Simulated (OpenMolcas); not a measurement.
**A workflow on P2 (diphosphorus)**

Wanted: a single-point energy (UHF/STO-3G), then a single-point energy (CASSCF(6,6)/STO-3G), then the energy (CASPT2(6,6)/STO-3G), then the energy (SC-NEVPT2(6,6)/STO-3G) of P2 (diphosphorus). 

The results are computed with OpenMolcas 26.06.

2 further runs of the same task are left out: 1 for a known fault of the program, 1 that didn't finish.

**Experimental background.**

Diphosphorus, P₂: measured properties of the free molecule

All the values here are for P₂ in the gas and are taken from reference works.

Spectroscopy gives the geometry and the vibration of the molecule in its electronic ground state, X ¹Σg⁺. Ultraviolet spectroscopy puts the equilibrium P–P distance at 1.8931 Å [8]. Other compiled equilibrium distances are 1.8939 Å [5] and 1.89 Å [7], so the two more closely quoted lengths differ by 0.0008 Å. The harmonic vibrational constant ωₑ is given as 780.89 cm⁻¹ [5] and 780.8 cm⁻¹ [7]. Both are harmonic constants, to be compared with a calculated harmonic frequency; the observed fundamental lies a few cm⁻¹ lower because the bond is anharmonic.

Ionisation of the neutral molecule requires 10.53 eV [9] or 10.56 eV [7], a difference of 0.03 eV.

For dissociation into two phosphorus atoms, the energy D₀ of the ground state is 5.031 eV [5]. A second compilation gives a dissociation energy of 5.03 eV [6], and a third gives a P–P bond energy of 117 kcal/mol [4], or about 5.1 eV. D₀ is counted from the lowest vibrational level, so the well depth from a static calculation has to be reduced by the zero-point energy, about 0.05 eV, before the two are compared.

Thermochemical data give the enthalpy of formation of the gas from white phosphorus. The compiled values are 144.0 ± 2 kJ/mol at 298.15 K [3] and 143.65 ± 2.1 kJ/mol [1], which agree well within their uncertainties. An older value, 33.82 kcal/mol at 298.15 K [2], is lower by roughly 2 kJ/mol. White phosphorus is not the most stable form of the element, and a calculation that takes black phosphorus as its reference should give a larger enthalpy of formation.

Sources

[1] a printed reference work, on standard thermodynamic properties of minerals and elements
[2] a printed reference work, on heats and free energies of formation of compounds
[3] a printed reference work, on standard thermochemical values of elements and compounds
[4] a printed reference work, on lone pairs, electronegativity and diatomic bond energies
[5] a printed reference work, on spectroscopic constants of diatomic molecules
[6] a printed reference work, on electron affinities and diatomic molecule dissociation energies
[7] a printed reference work, on atomic polarizabilities and spectroscopic constants of diatomic molecules
[8] a printed reference work, on gas-phase molecular structures of inorganic molecules
[9] a printed reference work, on ionic radii, ionisation potentials and electron affinities

The runs below aren't set against these values.

## Step 1: Starting point

P2: 2 atoms, total charge 0, spin state singlet. As SMILES, `P#P`. The P1–P2 distance was set to 2.367 Å, away from the relaxed value.

Bond lengths: P1–P2 2.367 Å.

## Step 2: The energy at UHF/STO-3G (run 1)

File step1.input:

```
* P2 Hartree-Fock

&gateway
  baslib
  $CurrDir
  coord
  2
  angstrom
  P        0.000000       0.000000      -0.473400
  P        0.000000       0.000000       1.893400
  basis
  STO-3G
  group
  NoSym

&seward

&scf
  uhf
  scramble
  0.25
  prorbitals
  1 1
```

The basis set STO-3G is read from a file made from the Basis Set Exchange's data (not shown).

Launch:

```console
$ export MOLCAS_MEM=1860
$ pymolcas step1.input > step1.log
```

Log:

```text
--- Start Module: gateway ---
[...]
--- Stop Module: gateway /rc=_RC_ALL_IS_WELL_ ---
--- Start Module: seward ---
[...]
      Basis functions           18
--- Stop Module: seward /rc=_RC_ALL_IS_WELL_ ---
--- Start Module: scf ---
[...]
       Convergence after  34 Iterations
[...]
::    Total SCF energy                               -673.7741783065
[...]
      Total spin, S                                     1.0332293351
[...]
      Total electronic charge=   30.000000
      Total            charge=   -0.000000
[...]
      Dipole Moment (debye):
      Origin of the operator (angstrom)=    0.0000    0.0000    0.7100
                   X= -1.3670E-06               Y= -8.6945E-07               Z=  4.3563E-06           Total=  4.6478E-06
      Quadrupole Moment (debye*angstrom):
[...]
--- Stop Module: scf /rc=_RC_ALL_IS_WELL_ ---
[...]
```

It took 2.1 s on 1 thread of Arm Neoverse V1, shared host; peak memory 0.37 GiB.

## Step 3: The energy at CASSCF(6,6)/STO-3G (run 2)

File step2.inp:

```
* P2 CASSCF

&GATEWAY
  BASLIB=$CurrDir
  COORD
  2
  angstrom
  P        0.000000       0.000000      -0.473400
  P        0.000000       0.000000       1.893400
  BASIS=STO-3G
  GROUP=NoSym

&SEWARD

&RASSCF
  FILEORB=$CurrDir/step1.UnaOrb
  SPIN=1
  NACTEL=6 0 0
  INACTIVE=12
  RAS2=6
  ORBLISTING=Nothing
  ORBAPPEAR=Compact
```

The basis set STO-3G is read from a file made from the Basis Set Exchange's data (not shown).

Launch:

```console
$ export MOLCAS_MEM=1860
$ pymolcas step2.inp > step2.log
```

Log:

```text
--- Start Module: gateway ---
[...]
--- Stop Module: gateway /rc=_RC_ALL_IS_WELL_ ---
--- Start Module: seward ---
[...]
      Basis functions           18
--- Stop Module: seward /rc=_RC_ALL_IS_WELL_ ---
--- Start Module: rasscf ---
[...]
      Number of active orbitals                  6
[...]
      Spin quantum number                      0.0
[...]
      Active orbitals                            6
[...]
      Number of CSFs                           175
[...]
      Number of root(s) required                 1
[...]
      Convergence after  7 iterations
[...]
      printout of CI-coefficients larger than  0.05 for root  1
      energy=    -673.820128
      conf/sym  111111     Coeff  Weight
             1  222000  -0.74104 0.54915
            11  220200   0.33537 0.11247
            18  2udud0  -0.31170 0.09716
            26  u2du0d  -0.13359 0.01785
            31  202020   0.33537 0.11247
            39  ud20ud   0.13359 0.01785
[...]
      Natural orbitals and occupation numbers for root  1
      sym 1:   1.891487   1.527430   1.527430   0.472474   0.472474   0.108705
      ************************************************************************************************************************
      *                                                    Final results                                                     *
[...]
::    RASSCF root number  1 Total energy:   -673.82012792
[...]
      Total electronic charge=   30.000000
      Total            charge=   -0.000000
[...]
      Dipole Moment (debye):
      Origin of the operator (angstrom)=    0.0000    0.0000    0.7100
                   X= -8.6837E-09               Y= -1.9878E-09               Z=  2.5180E-06           Total=  2.5180E-06
      Quadrupole Moment (debye*angstrom):
[...]
--- Stop Module: rasscf /rc=_RC_ALL_IS_WELL_ ---
[...]
```

Run time: 1.8 s. Hardware: 1 thread of Arm Neoverse V1, shared host; peak memory 0.37 GiB.

## Step 4: A single-point energy at CASPT2(6,6)/STO-3G (run 3)

File step3.inp:

```
* P2 CASPT2
&GATEWAY
BasLib=$CurrDir
Coord
2
angstrom
P        0.000000       0.000000      -0.473400
P        0.000000       0.000000       1.893400
Basis=STO-3G
Group=NoSym
&SEWARD
&RASSCF
FileOrb=$CurrDir/step2.RasOrb
Spin=1
Nactel=6 0 0
Inactive=12
Ras2=6
OrbListing=Nothing
OrbAppear=Compact
&CASPT2
Imaginary=0.1
Frozen=10
```

The basis set STO-3G is read from a file made from the Basis Set Exchange's data (not shown).

Launch:

```console
$ export MOLCAS_MEM=1860
$ pymolcas step3.inp > step3.log
```

Log:

```text
--- Start Module: gateway ---
[...]
--- Stop Module: gateway /rc=_RC_ALL_IS_WELL_ ---
[...]
      Basis functions           18
[...]
--- Start Module: rasscf ---
[...]
      Number of active orbitals                  6
[...]
      Spin quantum number                      0.0
[...]
      Active orbitals                            6
[...]
      Number of CSFs                           175
[...]
      Number of root(s) required                 1
[...]
      Convergence after  4 iterations
[...]
      printout of CI-coefficients larger than  0.05 for root  1
      energy=    -673.820128
      conf/sym  111111     Coeff  Weight
             1  222000  -0.74104 0.54915
            11  220200   0.33553 0.11258
            18  2udud0  -0.31203 0.09736
            26  u2du0d  -0.13363 0.01786
            31  202020   0.33553 0.11258
            39  ud20ud   0.13363 0.01786
[...]
      Natural orbitals and occupation numbers for root  1
      sym 1:   1.891487   1.527430   1.527430   0.472474   0.472474   0.108705
      ************************************************************************************************************************
      *                                                    Final results                                                     *
[...]
::    RASSCF root number  1 Total energy:   -673.82012792
[...]
      Total electronic charge=   30.000000
      Total            charge=   -0.000000
[...]
      Dipole Moment (debye):
      Origin of the operator (angstrom)=    0.0000    0.0000    0.7100
                   X=  2.1862E-10               Y=  6.5696E-10               Z=  7.2691E-07           Total=  7.2691E-07
      Quadrupole Moment (debye*angstrom):
[...]
--- Stop Module: rasscf /rc=_RC_ALL_IS_WELL_ ---
--- Start Module: caspt2 ---
[...]
 ###    WARNING: User changed nr of frozen orbitals.                         ###
 ###############################################################################
[...]
      E2 (Variational):          -0.0047167799
      Total energy:            -673.8248447022
[...]
      Reference weight:           0.99661
[...]
::    CASPT2 Root  1     Total energy:   -673.82484470
[...]
--- Stop Module: caspt2 /rc=_RC_ALL_IS_WELL_ ---
[...]
```

Wall time 1.9 s (1 thread of Arm Neoverse V1, shared host); peak memory 0.37 GiB.

## Step 5: A single-point energy at SC-NEVPT2(6,6)/STO-3G (run 4)

File step4.inp:

```
* P2 NEVPT2
&GATEWAY
BasLib=$CurrDir
Coord
2
angstrom
P        0.000000       0.000000      -0.473400
P        0.000000       0.000000       1.893400
Basis=STO-3G
Group=NoSym
&SEWARD
&RASSCF
FileOrb=$CurrDir/step2.RasOrb
Spin=1
Nactel=6 0 0
Inactive=12
Ras2=6
OrbListing=Nothing
OrbAppear=Compact
&CASPT2
SC-NEVPT2
Frozen=10
```

The basis set STO-3G is read from a file made from the Basis Set Exchange's data (not shown).

Launch:

```console
$ export MOLCAS_MEM=1860
$ pymolcas step4.inp > step4.log
```

Log:

```text
--- Start Module: gateway ---
[...]
--- Stop Module: gateway /rc=_RC_ALL_IS_WELL_ ---
[...]
      Basis functions           18
[...]
--- Start Module: rasscf ---
[...]
      Number of active orbitals                  6
[...]
      Spin quantum number                      0.0
[...]
      Active orbitals                            6
[...]
      Number of CSFs                           175
[...]
      Number of root(s) required                 1
[...]
      Convergence after  4 iterations
[...]
      printout of CI-coefficients larger than  0.05 for root  1
      energy=    -673.820128
      conf/sym  111111     Coeff  Weight
             1  222000  -0.74104 0.54915
            11  220200   0.33553 0.11258
            18  2udud0  -0.31203 0.09736
            26  u2du0d  -0.13363 0.01786
            31  202020   0.33553 0.11258
            39  ud20ud   0.13363 0.01786
[...]
      Natural orbitals and occupation numbers for root  1
      sym 1:   1.891487   1.527430   1.527430   0.472474   0.472474   0.108705
      ************************************************************************************************************************
      *                                                    Final results                                                     *
[...]
::    RASSCF root number  1 Total energy:   -673.82012792
[...]
      Total electronic charge=   30.000000
      Total            charge=   -0.000000
[...]
      Dipole Moment (debye):
      Origin of the operator (angstrom)=    0.0000    0.0000    0.7100
                   X=  2.1862E-10               Y=  6.5696E-10               Z=  7.2691E-07           Total=  7.2691E-07
      Quadrupole Moment (debye*angstrom):
[...]
--- Stop Module: rasscf /rc=_RC_ALL_IS_WELL_ ---
--- Start Module: caspt2 ---
[...]
 ###    WARNING: User changed nr of frozen orbitals.                         ###
 ###############################################################################
[...]
      E2 (Variational):          -0.0036751762
[...]
      E2 (Variational):          -0.0036355622
      Total energy:            -673.8237634845
[...]
      Reference weight:           0.99792
[...]
::    SC-NEVPT2 Root  1     Total energy:   -673.82376348
[...]
--- Stop Module: caspt2 /rc=_RC_ALL_IS_WELL_ ---
[...]
```

Run time: 1.9 s. Hardware: 1 thread of Arm Neoverse V1, shared host; peak memory 0.37 GiB.

## Step 6: Results

| quantity | value |
| --- | --- |
| run 1, UHF/STO-3G: total energy | -673.77418 Eh |
| run 1, UHF/STO-3G: dipole moment | 0.00 D |
| run 1, UHF/STO-3G: HOMO energy | -5.65 eV |
| run 1, UHF/STO-3G: LUMO energy | 8.44 eV |
| run 1, UHF/STO-3G: HOMO–LUMO gap | 14.09 eV |
| run 1, UHF/STO-3G: ⟨S²⟩ | 2.101 |
| run 2, CASSCF(6,6)/STO-3G: total energy | -673.82013 Eh |
| run 2, CASSCF(6,6)/STO-3G: dipole moment (CASSCF density) | 0.00 D |
| run 3, CASPT2(6,6)/STO-3G: total energy | -673.82484 Eh |
| run 3, CASPT2(6,6)/STO-3G: dipole moment (CASSCF density) | 0.00 D |
| run 4, SC-NEVPT2(6,6)/STO-3G: total energy | -673.82376 Eh |
| run 4, SC-NEVPT2(6,6)/STO-3G: dipole moment (CASSCF density) | 0.00 D |

⟨S²⟩ (run 1, UHF/STO-3G) is 2.10 where a pure singlet has 0.00: the reference is spin-contaminated.
